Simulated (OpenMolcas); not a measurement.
# NClO (nitrosyl chloride): a chain of runs

Aim: the energy (UHF/STO-3G), then the energy (CASSCF(4,4)/STO-3G), then the energy (CASPT2(4,4)/STO-3G), then the energy (SC-NEVPT2(4,4)/STO-3G), then a single-point energy (MRCI(4,4)/STO-3G) of NClO (nitrosyl chloride). 

Program for the calculation: OpenMolcas 26.06.

**What is known from experiment.**

Nitrosyl chloride is a bent triatomic molecule in which nitrogen is the central atom, bonded to oxygen and to chlorine. The properties below refer to the gas and are compiled values from reference works.

The Cl–N–O angle is 113.3° in the r0 structure, which is an effective geometry for the ground vibrational level [6]. The rotational constants of that level are A0 = 2.849 cm⁻¹, B0 = 0.191 cm⁻¹ and C0 = 0.179 cm⁻¹ [6]. Since B0 and C0 differ by only 0.012 cm⁻¹ while A0 is some fifteen times larger, the molecule is a near-prolate asymmetric top. Its total dipole moment is 1.9 D [5], and its first ionisation energy is 10.87 ± 0.01 eV [4].

The enthalpy of formation of the gas from the elements is 51.71 kJ/mol at 298.15 K [1]; a second work lists the standard value as 51.7 kJ/mol [3]. For the ideal gas at 0 K it is 12.83 ± 0.2 kcal/mol [2], or about 54 kJ/mol. The difference of about 2 kJ/mol between the two temperatures is in line with the heat contents involved, as the elements together take up slightly more heat on warming than the compound does. Zero-point motion makes the 0 K enthalpy higher, by roughly 0.7 kcal/mol, than the static energy difference between the molecule and its elements.

Sources

[1] a printed reference work, on standard thermodynamic data of inorganic substances
[2] a printed reference work, on enthalpies of formation of small gas molecules
[3] a printed reference work, on standard thermodynamic properties of inorganic substances
[4] a printed reference work, on gas-phase ionization energies and ion thermochemistry of chlorine compounds
[5] a printed reference work, on dielectric and surface properties of inorganic substances
[6] a printed reference work, on rotational constants and geometry of small molecules

This is context; the session makes no direct comparison.

### Step 1. The system as given

NClO: 3 atoms, total charge 0, spin state singlet. As SMILES, `O=NCl`. One bond was lengthened or shortened from a relaxed shape.

Bond lengths: O1–N2 1.408 Å, N2–Cl3 1.944 Å. Angles: O1–N2–Cl3 113.9°.

### Step 2. A single-point energy at UHF/STO-3G (run 1)

The input, input.xyz:

```xyz
3

O      1.237063    -0.273032     0.651296
N      0.052050    -0.599550    -0.035840
Cl    -1.052130     0.937900    -0.478040
```

The input, step1.inp:

```
&GATEWAY
  BasLib=$CurrDir
  Coord=input.xyz
  Basis=STO-3G
  Group=NoSym

&SEWARD

&SCF
  UHF
  Scramble=0.25
  PrOrbitals=1 1
```

The basis set STO-3G is read from a file made from the Basis Set Exchange's data (not shown).

Launch:

```console
$ export MOLCAS_MEM=1860
$ pymolcas step1.inp > step1.log
```

The program printed:

```text
--- Start Module: gateway ---
[...]
--- Stop Module: gateway /rc=_RC_ALL_IS_WELL_ ---
--- Start Module: seward ---
[...]
      Basis functions           19
--- Stop Module: seward /rc=_RC_ALL_IS_WELL_ ---
--- Start Module: scf ---
[...]
       Convergence after  35 Iterations
[...]
::    Total SCF energy                               -582.0915712349
[...]
      Total spin, S                                     0.6911922745
[...]
      Total electronic charge=   32.000000
      Total            charge=   -0.000000
[...]
      Dipole Moment (debye):
      Origin of the operator (angstrom)=   -0.2505    0.3084   -0.1047
                   X=  1.0409E+00               Y= -5.8060E-01               Z=  5.1027E-01           Total=  1.2965E+00
      Quadrupole Moment (debye*angstrom):
[...]
--- Stop Module: scf /rc=_RC_ALL_IS_WELL_ ---
[...]
```

Wall time 2.3 s (1 thread of Intel Xeon Platinum 8488C (Sapphire Rapids), shared host); peak memory 0.37 GiB.

### Step 3. The energy at CASSCF(4,4)/STO-3G (run 2)

input.xyz is that of step 2.

The input, step2.input:

```
>>> EXPORT MOLCAS_PRINT=2
&GATEWAY
BasLib=$CurrDir
Coord=input.xyz
Basis=STO-3G
Group=NoSym
&SEWARD
&RASSCF
FileOrb=$CurrDir/step1.UnaOrb
Spin=1
Nactel=4 0 0
Inactive=14
Ras2=4
OrbListing=Nothing
```

The basis set STO-3G is read from a file made from the Basis Set Exchange's data (not shown).

Launch:

```console
$ export MOLCAS_MEM=1860
$ pymolcas step2.input > step2.log
```

The program printed:

```text
--- Start Module: gateway ---
[...]
--- Stop Module: gateway /rc=_RC_ALL_IS_WELL_ ---
--- Start Module: seward ---
[...]
      Basis functions           19
--- Stop Module: seward /rc=_RC_ALL_IS_WELL_ ---
--- Start Module: rasscf ---
[...]
      Number of active orbitals                  4
[...]
      Spin quantum number                      0.0
[...]
      Active orbitals                            4
[...]
      Number of CSFs                            20
[...]
      Number of root(s) required                 1
[...]
      Convergence after 14 iterations
[...]
      printout of CI-coefficients larger than  0.05 for root  1
      energy=    -582.154551
      conf/sym  1111     Coeff  Weight
             1  2200  -0.88725 0.78721
             6  2020   0.38914 0.15143
            10  udud  -0.08296 0.00688
            14  0202   0.21184 0.04487
            20  0022  -0.09737 0.00948
      Natural orbitals and occupation numbers for root  1
      sym 1:   1.884291   1.671158   0.328807   0.115744
      ************************************************************************************************************************
      *                                                    Final results                                                     *
[...]
::    RASSCF root number  1 Total energy:   -582.15455126
[...]
      Total electronic charge=   32.000000
      Total            charge=   -0.000000
[...]
      Dipole Moment (debye):
      Origin of the operator (angstrom)=   -0.2505    0.3084   -0.1047
                   X=  8.4851E-01               Y= -3.9810E-01               Z=  4.2406E-01           Total=  1.0287E+00
      Quadrupole Moment (debye*angstrom):
[...]
--- Stop Module: rasscf /rc=_RC_ALL_IS_WELL_ ---
[...]
```

It took 1.8 s on 1 thread of Intel Xeon Platinum 8488C (Sapphire Rapids), shared host; peak memory 0.37 GiB.

### Step 4. The energy at CASPT2(4,4)/STO-3G (run 3)

input.xyz is that of step 3.

The input, step3.input:

```
* ClNO CASPT2

&GATEWAY
  BASLIB=$CurrDir
  COORD=input.xyz
  BASIS=STO-3G
  GROUP=NoSym

&SEWARD

&RASSCF
  FILEORB=$CurrDir/step2.RasOrb
  SPIN=1
  NACTEL=4 0 0
  INACTIVE=14
  RAS2=4
  ORBLISTING=Nothing

&CASPT2
  IMAGINARY=0.1
  FROZEN=7
```

The basis set STO-3G is read from a file made from the Basis Set Exchange's data (not shown).

Launch:

```console
$ export MOLCAS_MEM=1860
$ pymolcas step3.input > step3.log
```

The program printed:

```text
--- Start Module: gateway ---

                                              &GATEWAY

                       available to each process: 1.9 GB of memory, 1 thread

 Basis Set     1 Label: O.STO-3G
 Basis set is read from library:.
 basistype.tbl is not found

 Basis Set     2 Label: N.STO-3G
 Basis set is read from library:.
 basistype.tbl is not found

 Basis Set     3 Label: CL.STO-3G
 Basis set is read from library:.
 basistype.tbl is not found

++    Symmetry information:
      ---------------------

                    Character Table for C1

                             E
                    a        1  x, y, xy, Rz, z, xz, Ry, yz, Rx, I
--

++    Basis set information:
      ----------------------

      Basis set label: O.STO-3G.........

[... 116 lines left out ...]
      Nuclear repulsion energy =   78.91256928
[... 85 lines left out ...]
      Note: transformation to natural orbitals
[... 4 lines left out ...]
      conf/sym  1111     Coeff  Weight
[... 13 lines left out ...]
++    Final optimization conditions:
[... 16 lines left out ...]
::    RASSCF root number  1 Total energy:   -582.15455126
[... 42 lines left out ...]
      Natural orbitals for root   1 are written to the RASORB.1 file
[... 53 lines left out ...]
      Imaginary shift                            0.10
[... 11 lines left out ...]
++ CASPT2 computation for group   1

********************************************************************************
 Multi-State initialization phase begins for group   1
--------------------------------------------------------------------------------
********************************************************************************
 Compute H0 matrices for state    1
--------------------------------------------------------------------------------
--------------------------------------------------------------------------------
 H0 matrices have been computed.

********************************************************************************
  CASPT2 EQUATION SOLUTION
--------------------------------------------------------------------------------
 Invalid disk address                    -8
 I/O error in DaFile_checkarg
 Unit =                    45

--- Stop Module: caspt2 /rc=-6 ---

.########################.
.# Non-zero return code #.
.########################.

    Timing: Wall=1.49 User=1.11 System=0.32
```

Run time: 1.7 s. Hardware: 1 thread of Intel Xeon Platinum 8488C (Sapphire Rapids), shared host; peak memory 0.37 GiB.

The program stopped with an error.

### Step 5. The energy at SC-NEVPT2(4,4)/STO-3G (run 4)

input.xyz is that of step 4.

The input, step4.inp:

```
&GATEWAY
BasLib=$CurrDir
Coord=input.xyz
Basis=STO-3G
Group=NoSym
&SEWARD
&RASSCF
FileOrb=$CurrDir/step2.RasOrb
Spin=1
Nactel=4 0 0
Inactive=14
Ras2=4
OrbListing=Nothing
&CASPT2
SC-NEVPT2
Frozen=7
```

The basis set STO-3G is read from a file made from the Basis Set Exchange's data (not shown).

Launch:

```console
$ export MOLCAS_MEM=1860
$ pymolcas step4.inp > step4.log
```

The program printed:

```text
--- Start Module: gateway ---
[...]
--- Stop Module: gateway /rc=_RC_ALL_IS_WELL_ ---
[...]
      Basis functions           19
[...]
--- Start Module: rasscf ---
[...]
      Number of active orbitals                  4
[...]
      Spin quantum number                      0.0
[...]
      Active orbitals                            4
[...]
      Number of CSFs                            20
[...]
      Number of root(s) required                 1
[...]
      Convergence after  4 iterations
[...]
      printout of CI-coefficients larger than  0.05 for root  1
      energy=    -582.154551
      conf/sym  1111     Coeff  Weight
             1  2200  -0.88725 0.78721
             6  2020   0.38914 0.15143
            10  udud  -0.08296 0.00688
            14  0202   0.21183 0.04487
            20  0022  -0.09737 0.00948
      Natural orbitals and occupation numbers for root  1
      sym 1:   1.884293   1.671158   0.328807   0.115742
      ************************************************************************************************************************
      *                                                    Final results                                                     *
[...]
::    RASSCF root number  1 Total energy:   -582.15455126
[...]
      Total electronic charge=   32.000000
      Total            charge=   -0.000000
[...]
      Dipole Moment (debye):
      Origin of the operator (angstrom)=   -0.2505    0.3084   -0.1047
                   X=  8.4843E-01               Y= -3.9809E-01               Z=  4.2402E-01           Total=  1.0286E+00
      Quadrupole Moment (debye*angstrom):
[...]
--- Stop Module: rasscf /rc=_RC_ALL_IS_WELL_ ---
--- Start Module: caspt2 ---
[...]
 ###    WARNING: User changed nr of frozen orbitals.                         ###
 ###############################################################################
[...]
      E2 (Variational):          -0.0633131673
[...]
      E2 (Variational):          -0.0628123041
      Total energy:            -582.2173635615
[...]
      Reference weight:           0.96762
[...]
::    SC-NEVPT2 Root  1     Total energy:   -582.21736356
[...]
--- Stop Module: caspt2 /rc=_RC_ALL_IS_WELL_ ---
[...]
```

It took 1.8 s on 1 thread of Intel Xeon Platinum 8488C (Sapphire Rapids), shared host; peak memory 0.37 GiB.

### Step 6. The energy at MRCI(4,4)/STO-3G (run 5)

input.xyz is that of step 5.

The input, step5.input:

```
&GATEWAY
  BasLib=$CurrDir
  Coord=input.xyz
  Basis=STO-3G
  Group=NoSym

&SEWARD

&RASSCF
  FileOrb=$CurrDir/step2.RasOrb
  Spin=1
  Nactel=4 0 0
  Inactive=14
  Ras2=4
  OrbListing=Nothing

&MOTRA
  LumOrb
  Frozen=7

&GUGA
  Electrons=18
  Spin=1
  Inactive=7
  Active=4
  CIAll=1

&MRCI
  SDCI
```

The basis set STO-3G is read from a file made from the Basis Set Exchange's data (not shown).

Launch:

```console
$ export MOLCAS_MEM=1860
$ pymolcas step5.input > step5.log
```

The program printed:

```text
--- Start Module: gateway ---
[...]
--- Stop Module: gateway /rc=_RC_ALL_IS_WELL_ ---
[...]
      Basis functions           19
[...]
      Number of active orbitals                  4
[...]
      Spin quantum number                      0.0
[...]
      Active orbitals                            4
[...]
      Number of CSFs                            20
[...]
      Number of root(s) required                 1
[...]
      Convergence after  4 iterations
[...]
      printout of CI-coefficients larger than  0.05 for root  1
      energy=    -582.154551
      conf/sym  1111     Coeff  Weight
             1  2200  -0.88725 0.78721
             6  2020   0.38914 0.15143
            10  udud  -0.08296 0.00688
            14  0202   0.21183 0.04487
            20  0022  -0.09737 0.00948
      Natural orbitals and occupation numbers for root  1
      sym 1:   1.884293   1.671158   0.328807   0.115742
      ************************************************************************************************************************
      *                                                    Final results                                                     *
[...]
::    RASSCF root number  1 Total energy:   -582.15455126
[...]
      Dipole Moment (debye):
      Origin of the operator (angstrom)=   -0.2505    0.3084   -0.1047
                   X=  8.4843E-01               Y= -3.9809E-01               Z=  4.2402E-01           Total=  1.0286E+00
      Quadrupole Moment (debye*angstrom):
[...]
      *** WARNING: Default frozen orbitals is overwritten by user input.
      *** Default values:   7
[...]
--- Start Module: guga ---
[...]
--- Stop Module: guga /rc=_RC_ALL_IS_WELL_ ---
--- Start Module: mrci ---
[...]
       (But an ACPF correction will be computed)
       USE THE DEFAULT ACPF G-VALUE GFAC=  0.11111111111111110
[...]
                      CI ENERGY:  -582.24273913
[...]
                ACPF CORRECTION:    -0.00790863
[...]
      Total electronic charge=   32.000000
      Total            charge=    0.000000
[...]
     ACPF CORRECTION:     -0.00790863
[...]
  CI State   1     Total energy:   -582.24273913     QDav:     -0.00899808     QACPF:     -0.00790863
[...]
--- Stop Module: mrci /rc=_RC_ALL_IS_WELL_ ---
[...]
```

Wall time 3 s (1 thread of Intel Xeon Platinum 8488C (Sapphire Rapids), shared host); peak memory 0.37 GiB.

### Step 7. Summary of results

| quantity | value |
| --- | --- |
| run 1, UHF/STO-3G: total energy | -582.09157 Eh |
| run 1, UHF/STO-3G: dipole moment | 1.30 D |
| run 1, UHF/STO-3G: HOMO energy | -10.45 eV |
| run 1, UHF/STO-3G: LUMO energy | 4.28 eV |
| run 1, UHF/STO-3G: HOMO–LUMO gap | 14.74 eV |
| run 1, UHF/STO-3G: ⟨S²⟩ | 1.169 |
| run 2, CASSCF(4,4)/STO-3G: total energy | -582.15455 Eh |
| run 2, CASSCF(4,4)/STO-3G: dipole moment (CASSCF density) | 1.03 D |
| run 4, SC-NEVPT2(4,4)/STO-3G: total energy | -582.21736 Eh |
| run 4, SC-NEVPT2(4,4)/STO-3G: dipole moment (CASSCF density) | 1.03 D |
| run 5, MRCI(4,4)/STO-3G: total energy | -582.24274 Eh |
| run 5, MRCI(4,4)/STO-3G: dipole moment (CASSCF density) | 1.03 D |
| run 3, CASPT2(4,4)/STO-3G | no result (crashed) |

⟨S²⟩ (run 1, UHF/STO-3G) is 1.17 where a pure singlet has 0.00: the reference is spin-contaminated. Mulliken charges (run 4, SC-NEVPT2(4,4)/STO-3G) of the CASSCF density run from -0.09 on Cl3 to +0.08 on N2. 1 of the 5 runs did not end normally.
